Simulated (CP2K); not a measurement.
# GeF2 (SMILES [F][Ge][F]) at MP2/def2-TZVPP, part 2 of 2

CP2K 2026.2. Earlier steps stand in the parts before.

**3. The distorted shape, same level**

Contents of qs.inp:

```
&GLOBAL
    PROJECT_NAME qs
    RUN_TYPE ENERGY
    PRINT_LEVEL MEDIUM
&END GLOBAL
&FORCE_EVAL
    METHOD QUICKSTEP
    &DFT
        BASIS_SET_FILE_NAME ./def2_tzvpp.basis
        POTENTIAL_FILE_NAME POTENTIAL
        &QS
            METHOD GAPW
            EPS_DEFAULT 1.0E-10
        &END QS
        &MGRID
            CUTOFF 280
            REL_CUTOFF 50
            NGRIDS 4
        &END MGRID
        &POISSON
            PERIODIC NONE
            POISSON_SOLVER MULTIPOLE
        &END POISSON
        &SCF
            SCF_GUESS ATOMIC
            EPS_SCF 1.0E-07
            MAX_SCF 100
            ADDED_MOS 5
            &DIAGONALIZATION
                ALGORITHM STANDARD
            &END DIAGONALIZATION
            &MIXING
                METHOD DIRECT_P_MIXING
                ALPHA 0.4
            &END MIXING
        &END SCF
        &XC
            &XC_FUNCTIONAL NONE
            &END XC_FUNCTIONAL
            &HF
                FRACTION 1
                &SCREENING
                    EPS_SCHWARZ 1.0E-10
                &END SCREENING
                &MEMORY
                    MAX_MEMORY 1050
                &END MEMORY
            &END HF
            &WF_CORRELATION
                &MP2
                    METHOD DIRECT_CANONICAL
                &END MP2
                MEMORY 900
            &END WF_CORRELATION
        &END XC
        &PRINT
            &MOMENTS
                PERIODIC F
                REFERENCE COM
                MAX_MOMENT 1
            &END MOMENTS
            &MO ON
                ENERGIES T
                OCCUPATION_NUMBERS T
                NDIGITS 6
                &EACH
                    QS_SCF 0
                &END EACH
                ADD_LAST NUMERIC
            &END MO
            &LOWDIN ON
            &END LOWDIN
            &HIRSHFELD OFF
            &END HIRSHFELD
        &END PRINT
    &END DFT
    &SUBSYS
        &CELL
            ABC 8.5 9.6 7.9
            PERIODIC NONE
        &END CELL
        &COORD
            F      3.494794     3.522554     3.479822
            Ge     5.005206     4.450146     4.420178
            F      4.395306     6.077446     4.264078
        &END COORD
        &KIND F
            BASIS_SET def2-TZVPP
            POTENTIAL ALL
            LEBEDEV_GRID 194
            RADIAL_GRID 100
        &END KIND
        &KIND Ge
            BASIS_SET def2-TZVPP
            POTENTIAL ALL
            LEBEDEV_GRID 194
            RADIAL_GRID 100
        &END KIND
    &END SUBSYS
&END FORCE_EVAL
```

Launch:

```bash
$ OMP_NUM_THREADS=1 cp2k.psmp -i qs.inp -o qs.out
```

The program printed:

```text
CP2K| version string:                                       CP2K version 2026.2
 CP2K| Input file name                                                    qs.inp

 GLOBAL| Basis set file name                                  ./def2_tzvpp.basis
 GLOBAL| Potential file name                                           POTENTIAL
 GLOBAL| Coordinate file name                                      __STD_INPUT__
 GLOBAL| Method name                                                        CP2K
 GLOBAL| Project name                                                         qs
 GLOBAL| Run type                                                         ENERGY
 GLOBAL| FFT library                                                       FFTW3
 GLOBAL| Diagonalization library                                       ScaLAPACK
 GLOBAL| Global print level                                               MEDIUM
 GLOBAL| Total number of message passing processes                             1
 GLOBAL| Number of threads for this process                                    1
 GLOBAL| CPU model name                                                  UNKNOWN

 CELL| Volume [angstrom^3]:                                           644.640000
 CELL| Vector a [angstrom]:       8.500     0.000     0.000   |a| =     8.500000
 CELL| Vector b [angstrom]:       0.000     9.600     0.000   |b| =     9.600000
 CELL| Vector c [angstrom]:       0.000     0.000     7.900   |c| =     7.900000
 CELL| Angle (b,c), alpha [degree]:                                    90.000000
 CELL| Angle (a,c), beta  [degree]:                                    90.000000
 CELL| Angle (a,b), gamma [degree]:                                    90.000000
 CELL| Numerically orthorhombic:                                             YES
 CELL| Periodicity                                                          NONE

 GENERATE|  Preliminary Number of Bonds generated:                             0
 GENERATE|  Achieved consistency in connectivity generation.

 PW_GRID| Information for grid number                                          1
 PW_GRID| Cutoff [a.u.]                                                     34.5
 PW_GRID| spherical cutoff:                                                   NO
 PW_GRID|   Bounds   1              0      49                Points:          50
 PW_GRID|   Bounds   2              0      49                Points:          50
 PW_GRID|   Bounds   3              0      49                Points:          50
 PW_GRID| Volume element (a.u.^3)  0.3480E-01     Volume (a.u.^3)      4350.2464
 PW_GRID| Grid span                                                    HALFSPACE

 DFT| Spin restricted Kohn-Sham (RKS) calculation                            RKS
 DFT| Multiplicity                                                             1
 DFT| Number of spin states                                                    1
 DFT| Charge                                                                   0
 DFT| Self-interaction correction (SIC)                                       NO
 DFT| Cutoffs: density                                              1.000000E-10
 DFT|          gradient                                             1.000000E-10
 DFT|          tau                                                  1.000000E-10
 DFT|          cutoff_smoothing_range                               0.000000E+00
 DFT| XC density smoothing                                                  NONE
 DFT| XC derivatives                                                          PW

 FUNCTIONAL| NO EXCHANGE-CORRELATION FUNCTIONAL USED.

 QS| Method:                                                                GAPW
 QS| Density plane wave grid type                        NON-SPHERICAL FULLSPACE
 QS| Number of grid levels:                                                    4
 QS| Density cutoff [a.u.]:                                                140.0
 QS| Multi grid cutoff [a.u.]: 1) grid level                               140.0
 QS|                           2) grid level                                46.7
 QS|                           3) grid level                                15.6
 QS|                           4) grid level                                 5.2
 QS| Grid level progression factor:                                          3.0
 QS| Relative density cutoff [a.u.]:                                        25.0
 QS| Interaction thresholds: eps_pgf_orb:                                1.0E-05
 QS|                         eps_filter_matrix:                          0.0E+00
 QS|                         eps_core_charge:                            1.0E-12
 QS|                         eps_rho_gspace:                             1.0E-10
 QS|                         eps_rho_rspace:                             1.0E-10
 QS|                         eps_gvg_rspace:                             1.0E-05
 QS|                         eps_ppl:                                    1.0E-02
 QS|                         eps_ppnl:                                   1.0E-07
 QS| GAPW|      One center basis from orbital basis primitives
 QS| GAPW|                   eps_fit:                                    1.0E-04
 QS| GAPW|                   eps_iso:                                    1.0E-12
 QS| GAPW|                   eps_svd:                                    1.0E-08
 QS| GAPW|                   eps_cpc:                                    1.0E-10
 QS| GAPW|   atom-r-grid: quadrature:                                     GC_LOG
 QS| GAPW|      atom-s-grid:  max l :                                          6
 QS| GAPW|      max_l_rho0 :                                                   2

 ATOMIC KIND INFORMATION
[... 154 lines left out ...]
  Step     Update method      Time    Convergence         Total energy    Change
[... 1 line left out ...]
  Decoupling Energy:                                               0.0003595107
[... 1 line left out ...]
 POWELL| Error in trust region
 POWELL| Error in trust region
[... 2 lines left out ...]
  Decoupling Energy:                                               0.0017723480
[... 1 line left out ...]
  Decoupling Energy:                                               0.0026346359
[... 1 line left out ...]
  Decoupling Energy:                                               0.0029835513
[... 1 line left out ...]
  Decoupling Energy:                                               0.0030540335
[... 1 line left out ...]
  Decoupling Energy:                                               0.0035118774
[... 1 line left out ...]
  Decoupling Energy:                                               0.0031172322
[... 1 line left out ...]
  Decoupling Energy:                                               0.0027149744
[... 1 line left out ...]
  Decoupling Energy:                                               0.0026962917
[... 1 line left out ...]
  Decoupling Energy:                                               0.0026977190
[... 1 line left out ...]
  Decoupling Energy:                                               0.0026965582
[... 1 line left out ...]
  Decoupling Energy:                                               0.0026962195
[... 1 line left out ...]
  Decoupling Energy:                                               0.0026962027
[... 1 line left out ...]
  Decoupling Energy:                                               0.0026962048
[... 1 line left out ...]
  Decoupling Energy:                                               0.0026962115
[... 1 line left out ...]
  Decoupling Energy:                                               0.0026962133
[... 1 line left out ...]
  Decoupling Energy:                                               0.0026962135
    17 DIIS/Diag.  0.26E-06    0.6     0.00000007     -2274.3881570154  0.00E+00

  *** SCF run converged in    17 steps ***

  Electronic density on regular grids:        -26.7718997208       23.2281002792
  Core density on regular grids:               50.0000000000        0.0000000000
  Hard and soft densities (Lebedev):          -52.2112524868      -28.9831522879
  Total Rho_soft + Rho1_hard - Rho1_soft      -49.9999999197
  Total charge density (r-space):               0.0000000803
  Total Rho_soft + Rho0_soft (g-space):        -0.0000001889

  Overlap energy of the core charge distribution:               0.00000132681055
  Self energy of the core charge distribution:               -744.06208821487644
  Core Hamiltonian energy:                                  -1714.32408295411005
  Hartree energy:                                              78.22093040494138
  Exchange-correlation energy:                                  0.00000000000000
  Hartree-Fock Exchange energy:                               -97.70026945515473

  GAPW| Exc from hard and soft atomic rho1:                     0.00000000000000
  GAPW| local Eh = 1 center integrals:                        203.47735187703529

  Total energy:                                             -2274.38815701535395

 MO| EIGENVALUES AND OCCUPATION NUMBERS
 MO|
 MO|  Index      Eigenvalue [a.u.]        Eigenvalue [eV]             Occupation
 MO|      1            -405.330877          -11029.614084               2.000000
 MO|      2             -52.233288           -1421.340060               2.000000
 MO|      3             -46.320678           -1260.449762               2.000000
[... 26 lines of this table left out ...]
 MO|     30               0.328830               8.947931               0.000000
 MO| Sum:                                                              50.000000
 MO| E(Fermi):           -0.450847 a.u.        -12.268177 eV
 MO| Band gap:            0.448629 a.u.         12.207820 eV

 !-----------------------------------------------------------------------------!
                     Mulliken Population Analysis

 #  Atom  Element  Kind  Atomic population                           Net charge
       1     F        1          9.609600                             -0.609600
       2     Ge       2         30.934013                              1.065987
       3     F        1          9.456387                             -0.456387
 # Total charge                             50.000000                 -0.000000

 !-----------------------------------------------------------------------------!

 LOWDIN POPULATION ANALYSIS

 #  Atom  Element  Kind  Atomic population                           Net charge
       1     F        1          9.442971                             -0.442971
       2     Ge       2         31.320426                              0.679574
       3     F        1          9.236603                             -0.236603
 # Total charge                             50.000000                  0.000000

 ELECTRIC/MAGNETIC MOMENTS
  Reference Point [Bohr]              8.77042474      8.63661329      7.99712457
  Charges
    Electronic=    -50.00000000    Core=    50.00000000    Total=     0.00000000
  Dipoles are based on the traditional operator.
  Dipole moment [Debye]
    X=  0.3640517E+01 Y= -0.9790606E-01 Z=  0.2011314E+01  Total=      4.1603282

 MP2 section
 -----------

  Used number of processes per group:                                          1
  Maximum allowed memory usage per MPI process:                       900.00 MiB
  Available memory per MPI process for MP2:                           553.00 MiB

  Canonical Direct Methods:
  Maximum used batch size:                                                    25
  Number of integral recomputations:                                           1

  Total MP2 Time=                                                       6.933336
  MP2 Coulomb Energy =                                         -0.66353637431248
  MP2 Exchange Energy =                                         0.40563986106351
  MP2 Energy SO component (singlet) =                          -0.66353637431248
  MP2 Energy SS component (triplet) =                          -0.25789651324897
  Scaling factor SO                 =                           1.00000000000000
  Scaling factor SS                 =                           1.00000000000000
  Second order perturbation energy  =                          -0.92143288756146

 ENERGY| Total FORCE_EVAL ( QS ) energy [hartree]          -2275.309589902915377

 MEMORY| Estimated peak process memory [MiB]                                 554

 -------------------------------------------------------------------------------
 ----                             MULTIGRID INFO                            ----
 -------------------------------------------------------------------------------
 count for grid        1:          13098          cutoff [a.u.]          140.00
 count for grid        2:            818          cutoff [a.u.]           46.67
 count for grid        3:            381          cutoff [a.u.]           15.56
 count for grid        4:             32          cutoff [a.u.]            5.19
 total gridlevel count  :          14329

 -------------------------------------------------------------------------------
 -                                                                             -
 -                                T I M I N G                                  -
 -                                                                             -
 -------------------------------------------------------------------------------
 SUBROUTINE                       CALLS  ASD         SELF TIME        TOTAL TIME
                                MAXIMUM       AVERAGE  MAXIMUM  AVERAGE  MAXIMUM
 CP2K                                 1  1.0    0.021    0.021   25.789   25.789
 qs_energies                          1  2.0    0.000    0.000   25.509   25.509
 scf_env_do_scf                       1  3.0    0.000    0.000   18.447   18.447
 scf_env_do_scf_inner_loop           17  4.0    0.002    0.002   18.447   18.447
 qs_ks_update_qs_env                 17  5.0    0.000    0.000   17.196   17.196
 rebuild_ks_matrix                   17  6.0    0.000    0.000   17.195   17.195
 qs_ks_build_kohn_sham_matrix        17  7.0    0.003    0.003   17.195   17.195
 hfx_ks_matrix                       17  8.0    0.000    0.000   14.096   14.096
 integrate_four_center               17  9.0    0.003    0.003   14.095   14.095
 integrate_four_center_main          17 10.0    0.002    0.002   10.350   10.350
 integrate_four_center_bin           17 11.0   10.348   10.348   10.348   10.348
 mp2_main                             1  3.0    0.000    0.000    6.937    6.937
 mp2_direct_energy                    1  4.0    0.000    0.000    6.933    6.933
 mp2_canonical_direct_single_ba       1  5.0    5.828    5.828    6.933    6.933
 calc_screening_functions             1 10.0    1.433    1.433    2.364    2.364
 -------------------------------------------------------------------------------

 -------------------------------------------------------------------------------
```

It took 26 s on 1 thread of Arm Neoverse V1, shared host; peak memory 0.54 GiB.

**4. What came out**

The summary covers parts 1 to 2.

Level: MP2/def2-TZVPP.

| quantity | value |
| --- | --- |
| first shape: total energy | -2275.33287 Eh |
| first shape: dipole moment (of the density that the program reports) | 2.69 D |
| first shape: HOMO energy (Hartree–Fock orbitals) | -11.69 eV |
| first shape: LUMO energy (Hartree–Fock orbitals) | 0.52 eV |
| first shape: HOMO–LUMO gap (Hartree–Fock orbitals) | 12.21 eV |
| first shape: correlation energy | -915.5 mEh |
| distorted shape: total energy | -2275.30959 Eh |
| distorted shape: dipole moment (of the density that the program reports) | 4.16 D |
| distorted shape: HOMO energy (Hartree–Fock orbitals) | -12.27 eV |
| distorted shape: LUMO energy (Hartree–Fock orbitals) | -0.06 eV |
| distorted shape: HOMO–LUMO gap (Hartree–Fock orbitals) | 12.21 eV |
| distorted shape: correlation energy | -921.4 mEh |
| energy change with the F1–Ge2 bond stretched from 1.745 to 2.006 Å | 0.634 eV |

**Reading.** With the F1–Ge2 bond stretched from 1.745 to 2.006 Å the energy rises by 0.63 eV (61.1 kJ/mol). The first shape isn't relaxed at this level, so the change isn't measured from a minimum.
